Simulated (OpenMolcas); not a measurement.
**One shape, several levels: AlCl3 (SMILES Cl[Al](Cl)Cl)**

Wanted: a comparison of 6 runs (HF/6-311+G**, BHLYP/6-311+G**, M06-L/6-311+G**, PBE0/6-311+G**, r2SCAN/6-311+G**, MP2/6-311+G**) of AlCl3. 

The calculation is run with OpenMolcas 26.06.

1 further run of the same task is left out (set aside as unsound or not needed).

**What is known from experiment.**

The AlCl₃ monomer is a planar molecule of D₃h symmetry, in which three equivalent polar Al–Cl bonds surround an aluminium atom that is short of an electron pair and therefore readily forms the chlorine-bridged dimer Al₂Cl₆.

For the length of these bonds, one reference work gives 2.063 Å from gas electron diffraction [5] and another gives 206.8 pm (2.068 Å) [4], a difference of 0.005 Å. The electron-diffraction distance is averaged over thermal vibration and so exceeds the equilibrium distance of a static calculation, by roughly 0.01 Å.

The valence orbitals appear in the gas-phase photoelectron spectrum, for which a reference work lists six bands. The first four, at 12.01, 12.47, 12.73 and 13.33 eV, are assigned to chlorine π orbitals, and the last two, at 14.04 and 15.97 eV, to σ-bonding orbitals [3]. This count matches the symmetry: in D₃h the six chlorine π orbitals form four levels, two of them doubly degenerate, and the three σ-bonding orbitals form two levels, one of them doubly degenerate. The π bands span 1.32 eV, and the two σ bands lie 1.93 eV apart.

The enthalpy of formation of the gaseous monomer from the elements is given in compilations as −584.50 kJ/mol [1] and −583.2 kJ/mol [2], which differ by 1.3 kJ/mol. Both refer to one mole of AlCl₃ units as separate molecules, so the energy released on dimerisation is not included.

Sources

[1] a printed reference work, on thermochemical data of aluminium and boron compounds
[2] a printed reference work, on standard thermodynamic data of inorganic compounds
[3] a printed reference work, on photoelectron spectra of gaseous metal halides and oxides
[4] a printed reference work, on bond lengths and angles of period 3 molecules
[5] a printed reference work, on gas-phase structures of small inorganic molecules

The runs below aren't set against these values.

## Step 1: The structure to begin with

AlCl3: 4 atoms, total charge 0, spin state singlet. SMILES: `Cl[Al](Cl)Cl`. One bond was lengthened or shortened from a relaxed shape.

Bond lengths: Cl1–Al2 2.379 Å, Al2–Cl3 2.069 Å, Al2–Cl4 2.069 Å. Angles: Cl1–Al2–Cl3 120.0°, Cl1–Al2–Cl4 120.0°, Cl3–Al2–Cl4 120.0°.

## Step 2: A single-point energy at HF/6-311+G(d,p) (run 1)

run.input

```
&GATEWAY
 BasLib
 $CurrDir
 Coord
 4
 angstrom
 Cl      -1.305289      -0.124704       1.985115
 Al       0.000010       0.000000      -0.000020
 Cl       1.741960      -1.104030      -0.163630
 Cl      -0.606920       1.212480      -1.562570
 Basis
 6-311pGss
 Group
 NoSym

&SEWARD

&SCF
 Thresholds
 1e-10 1e-07 1e-07 1e-05
 PrOrbitals
 1 2
```

The basis set 6-311+G** is read from a file made from the Basis Set Exchange's data (not shown).

Launch:

```
$ export MOLCAS_MEM=1860
$ pymolcas run.input > run.log
```

Output:

```text
--- Start Module: gateway ---
[...]
--- Stop Module: gateway /rc=_RC_ALL_IS_WELL_ ---
--- Start Module: seward ---
[...]
      Basis functions          120
--- Stop Module: seward /rc=_RC_ALL_IS_WELL_ ---
[...]
--- Start Module: scf ---
[...]
       Convergence after  14 Iterations
[...]
::    Total SCF energy                              -1620.6502377795
[...]
      Total spin, S                                     0.0000000000
[...]
      Total electronic charge=   64.000000
      Total            charge=   -0.000000
[...]
      Dipole Moment (debye):
      Origin of the operator (angstrom)=   -0.0451   -0.0043    0.0686
                   X=  8.7307E-01               Y=  8.3388E-02               Z= -1.3278E+00           Total=  1.5913E+00
      Quadrupole Moment (debye*angstrom):
[...]
--- Stop Module: scf /rc=_RC_ALL_IS_WELL_ ---
[...]
```

Wall time 14 s (1 thread of Intel Xeon 6975P-C (Granite Rapids), shared host); peak memory 0.76 GiB.

## Step 3: The energy at BHLYP/6-311+G(d,p) (run 2)

run.inp

```
&GATEWAY
  BASLIB
  $CurrDir
  COORD
  4
  angstrom
  Cl      -1.305289      -0.124704       1.985115
  Al       0.000010       0.000000      -0.000020
  Cl       1.741960      -1.104030      -0.163630
  Cl      -0.606920       1.212480      -1.562570
  BASIS
  6-311pGss
  GROUP
  NoSym

&SEWARD
  GRIDINPUT
  Grid=UltraFine
  End of Grid

&SCF
  KSDFT
  HYB_GGA_XC_BHANDHLYP
  THRESHOLDS
  1e-10 1e-07 1e-07 1e-05
  PRORBITALS
  1 1
```

The basis set 6-311+G** is read from a file made from the Basis Set Exchange's data (not shown).

Launch:

```
$ export MOLCAS_MEM=1860
$ pymolcas run.inp > run.log
```

Output:

```text
--- Start Module: gateway ---
[...]
--- Stop Module: gateway /rc=_RC_ALL_IS_WELL_ ---
--- Start Module: seward ---
[...]
      Basis functions          120
--- Stop Module: seward /rc=_RC_ALL_IS_WELL_ ---
[...]
--- Start Module: scf ---
[...]
       Convergence after  14 Iterations
[...]
::    Total KS-DFT energy                           -1623.2627939716
[...]
      Total spin, S                                     0.0000000000
[...]
      Total electronic charge=   64.000000
      Total            charge=   -0.000000
[...]
      Dipole Moment (debye):
      Origin of the operator (angstrom)=   -0.0451   -0.0043    0.0686
                   X=  8.3298E-01               Y=  7.9561E-02               Z= -1.2668E+00           Total=  1.5182E+00
      Quadrupole Moment (debye*angstrom):
[...]
--- Stop Module: scf /rc=_RC_ALL_IS_WELL_ ---
[...]
```

It took 20 s on 1 thread of Intel Xeon 6975P-C (Granite Rapids), shared host; peak memory 0.76 GiB.

## Step 4: The energy at M06-L/6-311+G(d,p) (run 3)

input.xyz

```xyz
4

Cl    -1.305289    -0.124704     1.985115
Al     0.000010     0.000000    -0.000020
Cl     1.741960    -1.104030    -0.163630
Cl    -0.606920     1.212480    -1.562570
```

job.inp

```
&GATEWAY
BASLIB=$CurrDir
COORD=input.xyz
BASIS=6-311pGss
GROUP=NoSym
&SEWARD
GRIDINPUT
Grid=UltraFine
End of Grid
&SCF
KSDFT=M06L
THRESHOLDS=1e-10 1e-07 1e-07 1e-05
PRORBITALS=1
```

The basis set 6-311+G** is read from a file made from the Basis Set Exchange's data (not shown).

Launch:

```
$ export MOLCAS_MEM=1860
$ pymolcas job.inp > job.log
```

Output:

```text
--- Start Module: gateway ---
[...]
--- Stop Module: gateway /rc=_RC_ALL_IS_WELL_ ---
--- Start Module: seward ---
[...]
      Basis functions          120
--- Stop Module: seward /rc=_RC_ALL_IS_WELL_ ---
[...]
--- Start Module: scf ---
[...]
       Convergence after  14 Iterations
[...]
::    Total KS-DFT energy                           -1623.2329300321
[...]
      Total spin, S                                     0.0000000000
[...]
      Total electronic charge=   64.000000
      Total            charge=   -0.000000
[...]
      Dipole Moment (debye):
      Origin of the operator (angstrom)=   -0.0451   -0.0043    0.0686
                   X=  8.4563E-01               Y=  8.0772E-02               Z= -1.2861E+00           Total=  1.5413E+00
      Quadrupole Moment (debye*angstrom):
[...]
--- Stop Module: scf /rc=_RC_ALL_IS_WELL_ ---
[...]
```

Wall time 24 s (1 thread of Intel Xeon 6975P-C (Granite Rapids), shared host); peak memory 0.76 GiB.

Runs 4 to 5 aren't shown in full; the table further down has their settings and results.

## Step 5: A single-point energy at MP2/6-311+G(d,p) (run 6)

mol.inp

```
&GATEWAY
 BASLIB = $CurrDir
 COORD
 4
 angstrom
 Cl      -1.305289      -0.124704       1.985115
 Al       0.000010       0.000000      -0.000020
 Cl       1.741960      -1.104030      -0.163630
 Cl      -0.606920       1.212480      -1.562570
 BASIS = 6-311pGss
 GROUP = NoSym

&SEWARD

&SCF
 THRESHOLDS = 1e-10 1e-07 1e-07 1e-05
 PRORBITALS = 1

&MBPT2
 FROZEN = 20
```

The basis set 6-311+G** is read from a file made from the Basis Set Exchange's data (not shown).

Launch:

```
$ export MOLCAS_MEM=1860
$ pymolcas mol.inp > mol.log
```

Output:

```text
--- Start Module: gateway ---
[...]
--- Stop Module: gateway /rc=_RC_ALL_IS_WELL_ ---
[...]
      Basis functions          120
[...]
--- Start Module: scf ---
[...]
       Convergence after  14 Iterations
[...]
::    Total SCF energy                              -1620.6502377795
[...]
      Total spin, S                                     0.0000000000
[...]
      Total electronic charge=   64.000000
      Total            charge=   -0.000000
[...]
      Dipole Moment (debye):
      Origin of the operator (angstrom)=   -0.0451   -0.0043    0.0686
                   X=  8.7307E-01               Y=  8.3388E-02               Z= -1.3278E+00           Total=  1.5913E+00
      Quadrupole Moment (debye*angstrom):
[...]
--- Stop Module: scf /rc=_RC_ALL_IS_WELL_ ---
[...]
--- Start Module: mbpt2 ---
[...]
WARNING!
Default frozen orbitals as non valence orbitals is overwritten by user input.
Default values:  17
[...]
       Reference weight ( Cref**2 )         =        0.85559
::    Total MBPT2 energy                            -1621.1079736425
[...]
      Total MBPT2 calculations                           0.56      0.63
--- Stop Module: mbpt2 /rc=_RC_ALL_IS_WELL_ ---
[...]
```

Wall time 14 s (1 thread of Intel Xeon 6975P-C (Granite Rapids), shared host); peak memory 0.76 GiB.

## Step 6: Overview of the runs

```csv
run,level,integration grid,frozen core orbitals,energy (Eh),dipole moment (D) of the reference,HOMO energy (eV),LUMO energy (eV),wall time
1,HF/6-311+G**,–,–,-1620.650238,1.59,-12.45,0.32,14 s
2,BHLYP/6-311+G**,UltraFine,–,-1623.262794,1.52,-10.40,-1.68,20 s
3,M06-L/6-311+G**,UltraFine,–,-1623.232930,1.54,-7.94,-2.84,24 s
4,PBE0/6-311+G**,UltraFine,–,-1622.689162,1.48,-9.15,-2.50,21 s
5,r2SCAN/6-311+G**,UltraFine,–,-1623.140123,1.47,-8.08,-2.96,24 s
6,MP2/6-311+G**,–,20,-1621.107974,1.59,-12.45,0.32,14 s
```

## Step 7: What came out

| quantity | value |
| --- | --- |
| run 6: total energy | -1621.10797 Eh |
| run 6: dipole moment (mean-field density) | 1.59 D |
| run 6: HOMO energy (Hartree–Fock orbitals) | -12.45 eV |
| run 6: LUMO energy (Hartree–Fock orbitals) | 0.32 eV |
| run 6: HOMO–LUMO gap (Hartree–Fock orbitals) | 12.77 eV |
| run 6: correlation energy (20 core orbitals frozen) | -457.7 mEh |

Over runs 1, 2, 3, 4, 5 the dipole moment (its size) runs from 1.47 D (r2SCAN/6-311+G**) to 1.59 D (HF/6-311+G**). Over runs 1, 2, 3, 4, 5 the HOMO–LUMO gap runs from 5.10 eV (M06-L/6-311+G**) to 12.77 eV (HF/6-311+G**). Exact exchange widens orbital gaps. Totals of different functionals can't be ranked against each other. All runs together took 2 min, the longest 24 s.
